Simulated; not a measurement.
**SiH2: a ladder of functionals and wavefunction methods**

Aim: compute SiH2 with functionals from several rungs and with coupled cluster. The yardstick is the atomisation energy at the CCSD(T) limit.

The runs use an electronic-structure code, Gaussian basis; functionals in def2-TZVPP, the program's frozen cores in correlated methods.

Plan: LDA (SPW92), PBE-D4, revPBE-D4, BLYP-D4, r2SCAN-D4, B97M-V, PBE0-D4, B3LYP-D4, r2SCANh-D4, r2SCAN0-D4, HSE06-D4, BHLYP-D4, CAM-B3LYP-D4, LC-ωPBE, ωB97X-V, ωB97M-V, B2PLYP, PBE-QIDH; CCSD(T)/def2-SVP; CCSD(T)/def2-TZVPP; CCSD(T)/def2-QZVPP; extrapolation to the limit; RPA on PBE.

### 1 Structure used throughout

All runs share one geometry, relaxed beforehand with PBE0-D4 in a triple-zeta def2 set.

SMILES `[SiH2]`, 3 atoms, charge 0, spin multiplicity 1.

Atoms are counted from 1 here; the program's logs count them from 0.

Bond lengths: Si1–H2 1.525 Å, Si1–H3 1.525 Å. Angles: H2–Si1–H3 91.2°.

### 2 LDA

This LDA is Slater exchange with PW92 correlation.

in.yaml

```yaml
crystal:
  periodic: [false, false, false]
  atoms:
    - {symbol: Si, position_ang: [-0.491202, 0.468571, -0.213612]}
    - {symbol: H, position_ang: [0.840317, 0.578644, 0.522462]}
    - {symbol: H, position_ang: [-0.349116, -1.047214, -0.308851]}
basis:
  gaussian: {orbitals: def2-TZVPP}
hamiltonian: {xc: lda}
output: {orbitals: {seedname: orbitals}}
```

After this run come: PBE-D4 (GGA); revPBE-D4 (GGA); BLYP-D4 (GGA); r2SCAN-D4 (meta-GGA); B97M-V (meta-GGA); PBE0-D4 (hybrid); B3LYP-D4 (hybrid); r2SCANh-D4 (hybrid); r2SCAN0-D4 (hybrid); HSE06-D4 (hybrid); BHLYP-D4 (hybrid); CAM-B3LYP-D4 (range-separated); LC-ωPBE-D4 (range-separated); ωB97X-V (range-separated); ωB97M-V (range-separated); B2PLYP (double hybrid); PBE-QIDH (double hybrid); CCSD(T) in def2-SVP; CCSD(T) in def2-TZVPP; CCSD(T) in def2-QZVPP; RPA on PBE orbitals.

Before running them: what should the planned runs give, taken together? Wanted: atomisation energy, CCSD(T)/CBS; farthest beyond LDA; mean size of error, GGA; mean size of error, meta-GGA; mean size of error, hybrid; mean size of error, range-separated; mean size of error, double hybrid; gap, smallest and largest; T1 diagnostic.

**Answer**, as computed:

| quantity | value |
| --- | --- |
| atomisation energy, CCSD(T)/CBS | 644.3 kJ/mol |
| functionals within 3.2 kJ/mol (0.5 %) | BLYP-D4, B3LYP-D4, CAM-B3LYP-D4 |
| farthest beyond LDA | LC-ωPBE (-31.5 kJ/mol) |
| mean size of error, GGA | 16.7 kJ/mol |
| mean size of error, meta-GGA | 15.8 kJ/mol |
| mean size of error, hybrid | 18.1 kJ/mol |
| mean size of error, range-separated | 10.3 kJ/mol |
| mean size of error, double hybrid | 19.6 kJ/mol |
| gap, smallest and largest | 1.65 eV (LDA (SPW92)), 8.65 eV (LC-ωPBE) |
| T1 diagnostic | 0.0141 |
| triples share of the correlation energy | 2.7 % |

**Reading.** LDA overbinds by 52.2 kJ/mol (8 %). PBE-D4 is off by -22.2 kJ/mol. Double hybrids carry the basis error of their MP2 part in triple zeta, and no dispersion term here, so their miss is partly the set-up's. Taken by rung, range-separated functionals do best (10.3 kJ/mol on average) and double hybrid ones worst beyond LDA (19.6 kJ/mol). The reference freezes the cores and leaves out relativity and excitations past (T), so misses under about 3.2 kJ/mol can't be ranked. Hartree-Fock recovers 72 % of the binding; the rest is correlation. CCSD(T) in def2-SVP is off by -46.2 kJ/mol, worse than the median functional, from the basis alone. The gap grows from 1.7 to 8.7 eV across the functionals, mostly with the share of exact exchange. The restricted reference is unstable towards a spin-broken one.

**Sources of the measured values.**

Silylene is a bent molecule with a singlet ground state, in which silicon keeps a lone pair of largely s character and binds the two hydrogens mainly through its p orbitals, so that the H–Si–H angle lies close to a right angle. Reference works give this angle as 92.5° [1] and, for the effective r₀ structure, 92.1° [4]; the Si–H bond length is given as 0.1516 nm [1].

The compiled rotational constants of the ground vibrational level are A₀ = 8.096 cm⁻¹, B₀ = 7.021 cm⁻¹ and C₀ = 3.700 cm⁻¹ [4]. Zero-point motion lowers them slightly, by roughly 2% or less, from the constants of the static equilibrium geometry.

The lone pair also governs the lowest singlet excitation, Ã ¹B₁ ← X̃¹A₁, which promotes one of its electrons into the empty out-of-plane p orbital. Laser-induced fluorescence in silane or disilane plasmas uses excitation at 580 nm [5]. This wavelength pumps a single vibronic band, and is neither an absorption maximum nor a vertical excitation energy.

For the energy of forming the molecule from the elements, a reference work gives an enthalpy of 273 ± 2 kJ/mol for the singlet at 298 K [3]. Older compiled values are lower: kinetic work is quoted at 243, 248, 254 ± 5 and 256 ± 5 kJ/mol [1], and another compilation gives 245.2 ± 15 kJ/mol at 298 K [2]. Later work supports a value near 273 kJ/mol, which is therefore the one to set beside a calculation. The comparison requires the singlet state, since the triplet lies well above it. As compiled figures, these values suit a general check of structure and energetics better than a fine test of method.

Sources

[1] a printed reference work, on structures and heats of formation of silylenes
[2] a printed reference work, on heats of formation of free radicals
[3] a printed reference work, on enthalpies of formation of free radicals
[4] a printed reference work, on rotational constants and geometry of small molecules
[5] a printed reference work, on laser-induced fluorescence detection of plasma species

Cost: 21 of the runs behind this (inputs of 3 atoms) took 0.15 to 2.1 s of wall time each (median 0.35 s), on 2 threads (processor not recorded). For example: CCSD(T)/def2-SVP single point, 0.15 s; PBE0-D4/def2-TZVPP single point, 0.25 s; CAM-B3LYP-D4/def2-TZVPP single point, 0.3 s; r2SCAN0-D4/def2-TZVPP single point, 0.5 s; B97M-V/def2-TZVPP single point, 0.65 s; CCSD(T)/def2-QZVPP single point, 2.1 s. Each time covers all that its run computed. The program was a development build.
